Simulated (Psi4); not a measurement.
**ClF (chlorine monofluoride), run twice**

Wanted: the energy of ClF (chlorine monofluoride), FNO-CISD/LANL2DZ (density fitting, core potential, Cartesian functions, occ tolerance 3e-05).

The calculation is run with Psi4 1.11.

5 further runs of the same task are left out: 2 that didn't finish, 3 set aside as unsound or not needed.

**What is known from experiment.**

These values for the free ClF molecule come from reference works and suit a general check of a calculation better than a fine test.

The equilibrium Cl–F distance is given as $1.63$ Å [4], and a second compilation has $1.6281$ Å [5]. The two agree on rounding, and the equilibrium distance can be set directly beside a computed energy minimum.

For the bond dissociation energy, the compiled values are $61.0$ kcal/mol at 298 K [1], $60.5$ kcal/mol [2] and $60.3$ kcal/mol [3], a span of $0.7$ kcal/mol. A static bond energy computed without spin-orbit coupling lies above the 0 K dissociation energy by roughly 2 kcal/mol, about half of it zero-point energy and half the spin-orbit lowering of the free atoms, while the 298 K enthalpy is itself roughly 1 kcal/mol above the 0 K value.

The formation enthalpies agree less well. At 298 K one compilation gives $-13.5$ kcal/mol [10] and another $-50.3$ kJ/mol [11], or about $-12$ kcal/mol; an old value for 0 K is $-12.12 \pm 0.6$ kcal/mol [9]. The quantity hardly changes between these temperatures, so all three can be compared. Taken with the well-known enthalpies of the free atoms, the 298 K bond energy implies about $-13$ kcal/mol, which favours the more negative figure; the other two are doubtful.

The dipole moment is $0.88$ D [4] or $0.89$ D [6], which tests the magnitude of a computed dipole to about a hundredth of a debye.

The quadrupole coupling constant $eqQ$ of $^{35}$Cl is $-146.0$ MHz [8], and the same magnitude appears unsigned in another compilation [7]. A computed field gradient at chlorine must first be converted with a nuclear quadrupole moment, whose adopted value affects the comparison.

Sources

[1] a printed reference work, on bond dissociation energies of gaseous molecules
[2] a printed reference work, on bond properties of heteronuclear diatomic molecules
[3] a printed reference work, on bond lengths and energies of heteronuclear diatomics
[4] a printed reference work, on bond lengths and dipole moments of small molecules
[5] a printed reference work, on bond force constants and lengths of diatomic molecules
[6] a printed reference work, on preparation and properties of halogen fluorides
[7] a printed reference work, on nuclear quadrupole coupling in diatomic halides
[8] a printed reference work, on nuclear quadrupole coupling constants in molecules
[9] a printed reference work, on enthalpies of formation of small gas molecules
[10] a printed reference work, on thermodynamic properties of gaseous interhalogen compounds
[11] a printed reference work, on standard thermodynamic properties of inorganic substances

The runs below aren't set against these values.

## (1) The molecule

ClF: 2 atoms, total charge 0, spin state singlet. As SMILES, `FCl`. Geometry: relaxed at GFN2-xTB.

Bond lengths: F1–Cl2 1.682 Å.

## (2) Try one

The input, job.dat:

```
memory 1600 mb

molecule {
  F      0.000000     0.000000     0.000000
  Cl     0.000000     0.000000     1.682250
  symmetry c1
}

set {
  basis LANL2DZ
  reference rhf
  num_frozen_docc 0
  occ_tolerance 3e-05
  maxiter 3
}

E, wfn = energy('fno-cisd', return_wfn=True)
```

Command:

```
$ psi4 job.dat job.out -n 1
```

job.out:

```text
Psi4 1.11 release

   => Loading Basis Set <=

    Name: LANL2DZ
    Role: ORBITAL
    Keyword: BASIS

    !!!  WARNING: ECP capability is in beta. Please check occupations closely.  !!!

         ---------------------------------------------------------
                                   SCF
                              RHF Reference
                        1 Threads,   1525 MiB Core
         ---------------------------------------------------------

  ==> Geometry <==

    Molecular point group: c1
    Full point group: C_inf_v

    Geometry (in Angstrom), charge = 0, multiplicity = 1:

[... 88 lines left out ...]
                        Total Energy        Delta E     RMS |[F,P]|
[... 1 line left out ...]
   @RHF iter SAD:  -112.51337161850982   -1.12513e+02   0.00000e+00
   @RHF iter   1:  -114.02678530544645   -1.51341e+00   8.85789e-03 DIIS/ADIIS
   @RHF iter   2:  -114.03966148048426   -1.28762e-02   5.74379e-03 DIIS/ADIIS
   @RHF iter   3:  -114.04286210628079   -3.20063e-03   1.27155e-03 DIIS/ADIIS

PsiException: Could not converge SCF iterations in 3 iterations.

  Failed to converge.

psi4.driver.p4util.exceptions.SCFConvergenceError: Could not converge SCF iterations in 3 iterations.

Printing out the relevant lines from the Psithon --> Python processed input file:
    core.set_global_option("BASIS", "LANL2DZ")
    core.set_global_option("REFERENCE", "rhf")
    core.set_global_option("NUM_FROZEN_DOCC", 0)
    core.set_global_option("OCC_TOLERANCE", 3e-05)
    core.set_global_option("MAXITER", 3)
--> E, wfn = energy('fno-cisd', return_wfn=True)

!-----------------------------------------------------!
!                                                     !
!  Could not converge SCF iterations in 3 iterations. !
!                                                     !
!-----------------------------------------------------!

    Psi4 run time: 0:00:00.74
```

It took 2.1 s on 1 thread of Intel Xeon Platinum 8259CL at 2.50GHz (Skylake/Cascade Lake), shared host; peak memory 0.19 GiB.

## (3) Reading the log

The iterations ended before the threshold was met.

The telling line is `Could not converge SCF iterations in 3 iterations.`. The fault: the iteration cap is too low for convergence. To mend it: iteration cap at its default in place of 3.

## (4) Try two

The input, job.inp:

```
memory 1600 mb

molecule system {
  F      0.000000     0.000000     0.000000
  Cl     0.000000     0.000000     1.682250
  symmetry c1
}

set {
  basis LANL2DZ
  reference rhf
  num_frozen_docc 0
  occ_tolerance 3e-05
}

energy_value = energy('fno-cisd')
print_variables()
```

Command:

```
$ psi4 job.inp job.out -n 1
```

job.out:

```text
[...]
    !!!  WARNING: ECP capability is in beta. Please check occupations closely.  !!!
[...]
  Running in c1 symmetry.
[...]
  Nuclear repulsion =   19.817603966241645
[...]
  Multiplicity = 1
[...]
  Nalpha       = 8
  Nbeta        = 8
[...]
    Number of basis functions: 17
[...]
   @RHF iter   1:  -114.02678530544645   -1.51341e+00   8.85789e-03 DIIS/ADIIS
[...]
   @RHF iter  12:  -114.04341503841141   -7.10543e-14   1.19492e-09 DIIS
[...]
    Orbital Energies [Eh]
    ---------------------
    Doubly Occupied:
       1A    -26.361929     2A     -1.633555     3A     -1.106177
       4A     -0.722149     5A     -0.722149     6A     -0.667591
       7A     -0.514537     8A     -0.514537
[...]
  @RHF Final Energy:  -114.04341503841141
   => Energetics <=
    Nuclear Repulsion Energy =             19.8176039662416450
    One-Electron Energy =                -203.2367912600275019
    Two-Electron Energy =                  69.3757722553744429
    Total Energy =                       -114.0434150384114105
[...]
 Multipole Moments:
 ------------------------------------------------------------------------------------
     Multipole            Electronic (a.u.)      Nuclear  (a.u.)        Total (a.u.)
 ------------------------------------------------------------------------------------
 L = 1.  Multiply by 2.5417464519 to convert [e a0] to [Debye]
 Dipole X            :          0.0000000            0.0000000            0.0000000
 Dipole Y            :         -0.0000000            0.0000000           -0.0000000
 Dipole Z            :         11.3468990          -10.7050261            0.6418728
 Magnitude           :                                                    0.6418728
[...]
      * MP2 total energy:                   -114.207913384766
[...]
      * SCS-MP2 total energy:                 -114.205486188736
[...]
      * MP2 total energy:                     -114.207913384766
[...]
      * CISD total energy:                    -114.204167562229
[...]
```

It took 4.2 s on 1 thread of Intel Xeon Platinum 8259CL at 2.50GHz (Skylake/Cascade Lake), shared host; peak memory 0.19 GiB.

## (5) What came out

At FNO-CISD/LANL2DZ (density fitting, core potential, Cartesian functions, occ tolerance 3e-05):

| quantity | value |
| --- | --- |
| total energy | -114.20417 Eh |
| HOMO energy (Hartree–Fock orbitals) | -14.00 eV |
| LUMO energy (Hartree–Fock orbitals) | 0.85 eV |
| HOMO–LUMO gap (Hartree–Fock orbitals) | 14.85 eV |
| correlation energy | -160.8 mEh |
